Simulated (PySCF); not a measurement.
**One shape, several levels: triplet AsF3**

We compute a comparison of 5 runs (U-r2SCAN/cc-pVDZ, U-revPBE/cc-pVDZ, UPBE/cc-pVDZ, UTPSS/cc-pVDZ, UCCSD(T)/cc-pVDZ) of triplet AsF3. 

The calculation is run with PySCF 2.14.0.

3 further runs of the same task are left out: 3 set aside as unsound or not needed.

**Experimental background.**

Arsenic trifluoride is a pyramidal molecule of C₃ᵥ symmetry. The values below are for the gas and are taken from reference works.

The As–F bond length is given as 1.706 Å [8], as 1.710 Å from electron diffraction and microwave work [7], and, in an older value, as 1.712 ± 0.005 Å [9]. The F–As–F angle is given as 95.8° [5], 95.9°, again from electron diffraction and microwave work [7], and 96.2° [6]. These values span 0.006 Å and 0.4°. A rotational constant of 0.1961011 cm⁻¹ is listed [10]; its size matches B, for rotation about an axis perpendicular to the threefold axis. Arsenic and fluorine each have a single stable isotope, so it refers to one isotopologue.

The vibrational frequencies are 738.5 cm⁻¹ for the symmetric stretch ν₁ (A₁), 336.8 cm⁻¹ for the symmetric bend ν₂ (A₁), 698.8 cm⁻¹ for the degenerate stretch ν₃ (E) and 262.0 cm⁻¹ for the degenerate bend ν₄ (E) [4]. Anharmonicity places observed stretching fundamentals below the harmonic frequencies, here by roughly 1%, which is far more than the last quoted digit.

The electric dipole moment is 2.59 ± 0.05 D [3]. In the ultraviolet photoelectron spectrum the first band, assigned to ionisation from an a₁ orbital, has a vertical energy of 13.00 eV [11].

The enthalpy of formation of the gas from the elements is −187.80 kcal/mol at 298 K and −186.82 kcal/mol at 0 K [2]. An older compilation gives −218.3 kcal/mol at 25 °C [1]; this is about 30 kcal/mol more negative than the usual value, near −188 kcal/mol, and is doubtful. Zero-point energy is greater in the molecule than in the elements from which it forms, so a static reaction energy should be more negative than the 0 K enthalpy, by roughly 2 kcal/mol.

Sources

[1] a printed reference work, on standard heats of formation of inorganic compounds
[2] a printed reference work, on standard thermochemical data for arsenic and barium compounds
[3] a printed reference work, on gas-phase electric dipole moments of inorganic molecules
[4] a printed reference work, on vibrational frequencies of pyramidal inorganic molecules and ions
[5] a printed reference work, on bond angles and electron pair repulsion in molecules
[6] a printed reference work, on shapes of AB3 molecules and bond angles
[7] a printed reference work, on gas-phase structures of small inorganic molecules
[8] a printed reference work, on bond lengths and angles of gas-phase molecules
[9] a printed reference work, on bonding and structure of organoarsenic and organoantimony compounds
[10] a printed reference work, on rotational constants and geometries of four-atomic molecules
[11] a printed reference work, on ultraviolet photoelectron ionization energies of small molecules

The runs below aren't set against these values.

## 1. The system as given

The species is AsF3 (4 atoms), meant as a triplet with charge 0. SMILES of the parent species: `F[As](F)F`. The coordinates come from a PBE0-D4/def2-TZVP relaxation. That shape belongs to the parent species and isn't relaxed for this state.

Bond lengths: F1–As2 1.715 Å, As2–F3 1.715 Å, As2–F4 1.715 Å. Angles: F1–As2–F3 95.9°, F1–As2–F4 95.9°, F3–As2–F4 95.9°.

## 2. A single-point energy at U-r2SCAN/cc-pVDZ (run 1)

Contents of run.py:

```python
from pyscf import gto, dft

system = gto.M(
    atom='''
F     -0.842572     0.747557     2.575035
As    -0.872959    -0.864058    -0.237406
F      2.275174    -1.636371    -0.213048
F     -0.559661     1.752872    -2.124581
''',
    max_memory=1860,
    verbose=3,
    unit='bohr',
    basis='cc-pvdz',
    spin=2,
)

mf = dft.UKS(system)
mf.xc = 'r2scan'
mf.grids.level = 5
mf.conv_tol = 1e-10
mf.kernel()
if not mf.converged:
    mf = mf.newton().run(mf.mo_coeff, mf.mo_occ)

energy = mf.e_tot
print(f'total energy: {energy:.8f} hartree')
```

Launch:

```
$ OMP_NUM_THREADS=1 python run.py
```

Output:

```text
WARN: HOMO -0.0630262652062515 >= LUMO -0.34827405385216

WARN: HOMO -0.106477596135814 >= LUMO -0.23780220770056

WARN: HOMO -0.0853428293425131 >= LUMO -0.27425075408987

WARN: HOMO -0.0989680432596844 >= LUMO -0.279431745987954

WARN: HOMO -0.0995744478468095 >= LUMO -0.279102494622784

WARN: HOMO -0.0952671609138211 >= LUMO -0.274838080589177

WARN: HOMO -0.0954589891029962 >= LUMO -0.274256473874962

WARN: HOMO -0.0954902102321729 >= LUMO -0.274203869925537

WARN: HOMO -0.0954981515609887 >= LUMO -0.27416657598402

WARN: HOMO -0.0955039418053505 >= LUMO -0.274180392424393

WARN: HOMO -0.0955394109513383 >= LUMO -0.274201397403238

WARN: HOMO -0.0955136625631328 >= LUMO -0.274170193027015

WARN: HOMO -0.0954983109395271 >= LUMO -0.274177816820163

WARN: HOMO -0.0954919728492287 >= LUMO -0.274181534504718

WARN: HOMO -0.0954881907628398 >= LUMO -0.27418461633046

WARN: HOMO -0.0954857014962047 >= LUMO -0.274183651031773

WARN: HOMO -0.0954861422249609 >= LUMO -0.274183165153928

WARN: HOMO -0.0954866960108718 >= LUMO -0.274183568679407

converged SCF energy = -2535.09722600122  <S^2> = 2.0048028  2S+1 = 3.0032002
total energy: -2535.09722600 hartree
```

Wall time 41 s (1 thread of Intel Xeon Platinum 8488C (Sapphire Rapids), shared host); peak memory 0.42 GiB.

## 3. The energy at U-revPBE/cc-pVDZ (run 2)

Contents of mol.xyz:

```xyz
4

F     -0.445870     0.395590     1.362650
As    -0.461950    -0.457240    -0.125630
F      1.203970    -0.865930    -0.112740
F     -0.296160     0.927580    -1.124280
```

Contents of job.py:

```python
from pyscf import gto, dft

mol = gto.M(
    atom='mol.xyz',
    max_memory=1860,
    basis='cc-pvdz',
    verbose=4,
    spin=2,
)

mf = dft.UKS(mol, xc='revpbe')
mf.conv_tol = 1e-10
mf.grids.level = 5
mf.kernel()
if not mf.converged:
    mf = mf.newton().run(mf.mo_coeff, mf.mo_occ)

etot = mf.e_tot
print('Final energy', etot)
```

Launch:

```
$ OMP_NUM_THREADS=1 python job.py
```

Output:

```text
PySCF version 2.14.0

[... 53 lines left out ...]
[... the frontier-level lines of each cycle are left out ...]
[... 27 lines left out ...]
[... 29 lines left out ...]
[... 29 lines left out ...]
[... 29 lines left out ...]
[... 1 line left out ...]
cycle= 20 E= -2534.94878823727  delta_E= -1.49e-09  |g|= 1.12e-05  |ddm|= 0.00204


cycle= 21 E= -2534.94878823726  delta_E= 4.55e-12  |g|= 5.4e-06  |ddm|= 0.000345


Extra cycle  E= -2534.94878823728  delta_E= -1.46e-11  |g|= 6.44e-06  |ddm|= 3.7e-05
converged SCF energy = -2534.94878823728  <S^2> = 2.0024609  2S+1 = 3.0016401
Final energy -2534.9487882372778
```

Run time: 26 s. Hardware: 1 thread of Intel Xeon Platinum 8488C (Sapphire Rapids), shared host; peak memory 0.38 GiB.

Runs 3 to 4 aren't shown in full; the table further down has their settings and results.

## 4. A single-point energy at UCCSD(T)/cc-pVDZ (run 5)

Contents of start.xyz:

```xyz
4

F     -0.445870     0.395590     1.362650
As    -0.461950    -0.457240    -0.125630
F      1.203970    -0.865930    -0.112740
F     -0.296160     0.927580    -1.124280
```

Contents of job.py:

```python
from pyscf import gto, scf, cc

system = gto.Mole()
system.atom = 'start.xyz'
system.spin = 2
system.max_memory = 1860
system.basis = 'cc-pvdz'
system.verbose = 3
system.charge = 0
system.build()

mf = scf.UHF(system)
mf.conv_tol = 1e-10
mf.kernel()
if not mf.converged:
    mf = mf.newton().run(mf.mo_coeff, mf.mo_occ)

mycc = cc.CCSD(mf, frozen=12)
mycc.kernel()
e_t = mycc.ccsd_t()
e_final = mycc.e_tot + e_t
print('E(%s) = %.9f' % ('CCSD(T)', e_final))
```

Launch:

```
$ OMP_NUM_THREADS=1 python job.py
```

Output:

```text
WARN: HOMO 0.0340186895317559 >= LUMO -0.375512711703611

converged SCF energy = -2532.33531395453  <S^2> = 2.0153666  2S+1 = 3.0102269
E(UCCSD) = -2533.013169041305  E_corr = -0.6778550867758721
UCCSD(T) correction = -0.0144808304120057
E(CCSD(T)) = -2533.027649872
```

Run time: 51 s. Hardware: 1 thread of Intel Xeon Platinum 8488C (Sapphire Rapids), shared host; peak memory 0.52 GiB.

## 5. The series

| run | level | integration grid | frozen core orbitals | energy (Eh) | dipole moment (D) of the reference | HOMO energy (eV) | ⟨S²⟩ | wall time |
| --- | --- | --- | --- | --- | --- | --- | --- | --- |
| 1 | U-r2SCAN/cc-pVDZ | 5 | – | -2535.097226 | 2.06 | -2.60 | 2.005 | 41 s |
| 2 | U-revPBE/cc-pVDZ | 5 | – | -2534.948788 | 1.75 | -2.14 | 2.002 | 26 s |
| 3 | UPBE/cc-pVDZ | 5 | – | -2534.616305 | 1.72 | -2.18 | 2.002 | 32 s |
| 4 | UTPSS/cc-pVDZ | 5 | – | -2535.206701 | 1.83 | -2.32 | 2.003 | 41 s |
| 5 | UCCSD(T)/cc-pVDZ | – | 12 | -2533.027650 | 3.39 | -7.09 | 2.015 | 51 s |

## 6. What came out

| quantity | value |
| --- | --- |
| run 5: total energy | -2533.02765 Eh |
| run 5: dipole moment (Hartree–Fock density) | 3.39 D |
| run 5: HOMO energy (Hartree–Fock orbitals) (highest over α and β) | -7.09 eV |
| run 5: LUMO energy (Hartree–Fock orbitals) (lowest over α and β) | -2.63 eV |
| run 5: correlation energy (12 core orbitals frozen) | -692.3 mEh |
| run 5: (T) correction | -14.48 mEh |
| run 5: ⟨S²⟩ of the reference determinant | 2.015 |
| run 5: T1 diagnostic | 0.017 |

In words: Over runs 1, 2, 3, 4 the dipole moment (its size) runs from 1.72 D (UPBE/cc-pVDZ) to 2.06 D (U-r2SCAN/cc-pVDZ). Totals of different functionals can't be ranked against each other. All runs together took 3.2 min, the longest 51 s.
